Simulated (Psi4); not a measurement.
# B3LYP/6-31G(d) (spherical functions) run of P2 (diphosphorus)

What is the vertical electron affinity of P2 (diphosphorus) at B3LYP/6-31G* (spherical functions)? 

The results are computed with Psi4 1.11.

**What is known from experiment.**

Diphosphorus, P₂: measured properties of the free molecule

All the values here are for P₂ in the gas and are taken from reference works.

Spectroscopy gives the geometry and the vibration of the molecule in its electronic ground state, X ¹Σg⁺. Ultraviolet spectroscopy puts the equilibrium P–P distance at 1.8931 Å [8]. Other compiled equilibrium distances are 1.8939 Å [5] and 1.89 Å [7], so the two more closely quoted lengths differ by 0.0008 Å. The harmonic vibrational constant ωₑ is given as 780.89 cm⁻¹ [5] and 780.8 cm⁻¹ [7]. Both are harmonic constants, to be compared with a calculated harmonic frequency; the observed fundamental lies a few cm⁻¹ lower because the bond is anharmonic.

Ionisation of the neutral molecule requires 10.53 eV [9] or 10.56 eV [7], a difference of 0.03 eV.

For dissociation into two phosphorus atoms, the energy D₀ of the ground state is 5.031 eV [5]. A second compilation gives a dissociation energy of 5.03 eV [6], and a third gives a P–P bond energy of 117 kcal/mol [4], or about 5.1 eV. D₀ is counted from the lowest vibrational level, so the well depth from a static calculation has to be reduced by the zero-point energy, about 0.05 eV, before the two are compared.

Thermochemical data give the enthalpy of formation of the gas from white phosphorus. The compiled values are 144.0 ± 2 kJ/mol at 298.15 K [3] and 143.65 ± 2.1 kJ/mol [1], which agree well within their uncertainties. An older value, 33.82 kcal/mol at 298.15 K [2], is lower by roughly 2 kJ/mol. White phosphorus is not the most stable form of the element, and a calculation that takes black phosphorus as its reference should give a larger enthalpy of formation.

Sources

[1] a printed reference work, on standard thermodynamic properties of minerals and elements
[2] a printed reference work, on heats and free energies of formation of compounds
[3] a printed reference work, on standard thermochemical values of elements and compounds
[4] a printed reference work, on lone pairs, electronegativity and diatomic bond energies
[5] a printed reference work, on spectroscopic constants of diatomic molecules
[6] a printed reference work, on electron affinities and diatomic molecule dissociation energies
[7] a printed reference work, on atomic polarizabilities and spectroscopic constants of diatomic molecules
[8] a printed reference work, on gas-phase molecular structures of inorganic molecules
[9] a printed reference work, on ionic radii, ionisation potentials and electron affinities

The runs below aren't set against these values.

### 1 The molecule

The species is P2 (2 atoms), meant as a singlet with charge 0. As SMILES, `P#P`. The bond length is the measured one.

Bond lengths: P1–P2 1.893 Å.

### 2 The energy at B3LYP/6-31G(d) (spherical functions)

File p2.in:

```
memory 1600 MB

molecule {
  P
  P 1 r2

  r2 = 1.8934
  symmetry c1
}

set {
  basis 6-31G*
  puream true
  e_convergence 1e-09
  d_convergence 1e-08
  scf_type pk
  dft_radial_points 99
  dft_spherical_points 590
}

result, w = energy('b3lyp', return_wfn=True)
oeprop(w, 'QUADRUPOLE', 'LOWDIN_CHARGES', 'MULLIKEN_CHARGES')
```

The run is started by

```console
$ psi4 -i p2.in -o p2.out -n 1
```

p2.out:

```text
[...]
  Running in c1 symmetry.
[...]
  Nuclear repulsion =   62.884162036944126
[...]
  Multiplicity = 1
[...]
  Nalpha       = 15
  Nbeta        = 15
[...]
    Number of basis functions: 36
[...]
   @RKS iter   1:  -682.63707002126864   -2.69870e-01   6.65437e-03 ADIIS/DIIS
[...]
   @RKS iter   7:  -682.68386691036403   -1.45519e-11   2.35066e-09 DIIS
[...]
    Orbital Energies [Eh]
    ---------------------
    Doubly Occupied:
       1A    -77.089258     2A    -77.089185     3A     -6.576197
       4A     -6.575801     5A     -4.736778     6A     -4.736778
       7A     -4.736612     8A     -4.736612     9A     -4.734554
      10A     -4.732405    11A     -0.690204    12A     -0.465806
      13A     -0.297361    14A     -0.288449    15A     -0.288449
[...]
  @RKS Final Energy:  -682.68386691036403
   => Energetics <=
    Nuclear Repulsion Energy =             62.8841620369441259
    One-Electron Energy =               -1068.9452506036143404
    Two-Electron Energy =                 360.8052712975731993
    DFT Exchange-Correlation Energy =     -37.4280496412670232
    Empirical Dispersion Energy =           0.0000000000000000
    VV10 Nonlocal Energy =                  0.0000000000000000
    Total Energy =                       -682.6838669103640314
[...]
 Multipole Moments:
 ------------------------------------------------------------------------------------
     Multipole            Electronic (a.u.)      Nuclear  (a.u.)        Total (a.u.)
 ------------------------------------------------------------------------------------
 L = 1.  Multiply by 2.5417464519 to convert [e a0] to [Debye]
 Dipole X            :          0.0000000            0.0000000            0.0000000
 Dipole Y            :         -0.0000000            0.0000000           -0.0000000
 Dipole Z            :         -0.0000000            0.0000000           -0.0000000
 Magnitude           :                                                    0.0000000
 L = 2.  Multiply by 1.3450342976 to convert [e a0^2] to [Debye ang]
 Quadrupole XX       :        -19.0965355            0.0000000          -19.0965355
 Quadrupole XY       :          0.0000000            0.0000000            0.0000000
[...]
  Mulliken Charges: (a.u.)
   Center  Symbol    Alpha    Beta     Spin     Total
       1     P     7.50000  7.50000  0.00000  0.00000
       2     P     7.50000  7.50000  0.00000 -0.00000
   Total alpha = 15.00000, Total beta = 15.00000, Total charge = -0.00000
  Lowdin Charges: (a.u.)
   Center  Symbol    Alpha    Beta     Spin     Total
       1     P     7.50000  7.50000  0.00000  0.00000
       2     P     7.50000  7.50000  0.00000 -0.00000
  Total alpha = 15.00000, Total beta = 15.00000, Total charge = -0.00000
[...]
```

It took 3.3 s on 1 thread of Intel Xeon at 2.80GHz (Skylake/Cascade Lake), shared host; peak memory 0.3 GiB.

### 3 The doublet anion: energy and forces at UB3LYP/6-31G(d) (spherical functions)

File input.in:

```
memory 1600 MB

molecule system {
  -1 2
  P
  P 1 1.8934
  symmetry c1
  no_reorient
  no_com
}

set basis 6-31G*
set reference uks
set puream true
set e_convergence 1e-09
set d_convergence 1e-08
set scf_type pk
set dft_radial_points 99
set dft_spherical_points 590
set maxiter 100

gradient('b3lyp')
```

The run is started by

```console
$ psi4 -i input.in -o input.out -n 1
```

input.out:

```text
[...]
  Running in c1 symmetry.
[...]
  Nuclear repulsion =   62.884162036944126
[...]
  Multiplicity = 2
[...]
  Nalpha       = 16
  Nbeta        = 15
[...]
    Number of basis functions: 36
[...]
   @UKS iter   1:  -682.55804819621449   -1.90848e-01   1.05493e-02 DIIS/ADIIS
[...]
   @UKS iter   8:  -682.69270689138307   -8.75389e-12   7.28050e-09 DIIS
[...]
   @S^2 Observed:                7.519864057E-01
[...]
    Orbital Energies [Eh]
    ---------------------
    Alpha Occupied:
       1A    -76.817054     2A    -76.816980     3A     -6.305151
       4A     -6.304770     5A     -4.467102     6A     -4.466935
       7A     -4.464795     8A     -4.464742     9A     -4.464581
      10A     -4.462633    11A     -0.436507    12A     -0.222671
      13A     -0.054902    14A     -0.053817    15A     -0.047939
      16A      0.081641
    Alpha Virtual:
      17A      0.134339    18A      0.278677    19A      0.399832
      20A      0.461474    21A      0.497988    22A      0.501805
      23A      0.542462    24A      0.562103    25A      0.565250
[...]
  @UKS Final Energy:  -682.69270689138307
   => Energetics <=
    Nuclear Repulsion Energy =             62.8841620369441259
    One-Electron Energy =               -1076.8407992330630805
    Two-Electron Energy =                 368.9144071797235824
    DFT Exchange-Correlation Energy =     -37.6504768749877030
    Empirical Dispersion Energy =           0.0000000000000000
    VV10 Nonlocal Energy =                  0.0000000000000000
    Total Energy =                       -682.6927068913831818
[...]
 Multipole Moments:
 ------------------------------------------------------------------------------------
     Multipole            Electronic (a.u.)      Nuclear  (a.u.)        Total (a.u.)
 ------------------------------------------------------------------------------------
 L = 1.  Multiply by 2.5417464519 to convert [e a0] to [Debye]
 Dipole X            :          0.0000000            0.0000000            0.0000000
 Dipole Y            :         -0.0000000            0.0000000           -0.0000000
 Dipole Z            :          0.0000000            0.0000000            0.0000000
 Magnitude           :                                                    0.0000000
[...]
  -Total Gradient:
     Atom            X                  Y                   Z
    ------   -----------------  -----------------  -----------------
       1       -0.000000000000    -0.000000000000     0.067266684410
       2       -0.000000000000    -0.000000000000    -0.067266684406
[...]
```

Run time: 5.1 s. Hardware: 1 thread of Intel Xeon at 2.80GHz (Skylake/Cascade Lake), shared host; peak memory 0.31 GiB.

### 4 Results

At B3LYP/6-31G* (spherical functions):

```
                                         quantity          value
                         singlet P2: total energy  -682.68387 Eh
                        singlet P2: dipole moment         0.00 D
                          singlet P2: HOMO energy       -7.85 eV
                          singlet P2: LUMO energy       -2.71 eV
                        singlet P2: HOMO–LUMO gap        5.14 eV
                      doublet anion: total energy  -682.69271 Eh
doublet anion: HOMO energy (highest over α and β)        2.22 eV
 doublet anion: LUMO energy (lowest over α and β)        3.66 eV
                              doublet anion: ⟨S²⟩          0.752
          doublet anion: largest force on an atom     3.459 eV/Å
vertical electron affinity (to the doublet anion)       0.241 eV
```

What this shows: At fixed nuclei the extra electron is bound by 0.24 eV (23.2 kJ/mol). The basis has no diffuse functions, so the error can be as large as this value. The HOMO (doublet anion) lies at positive energy, 2.22 eV; only total energies tell whether the electron is bound.
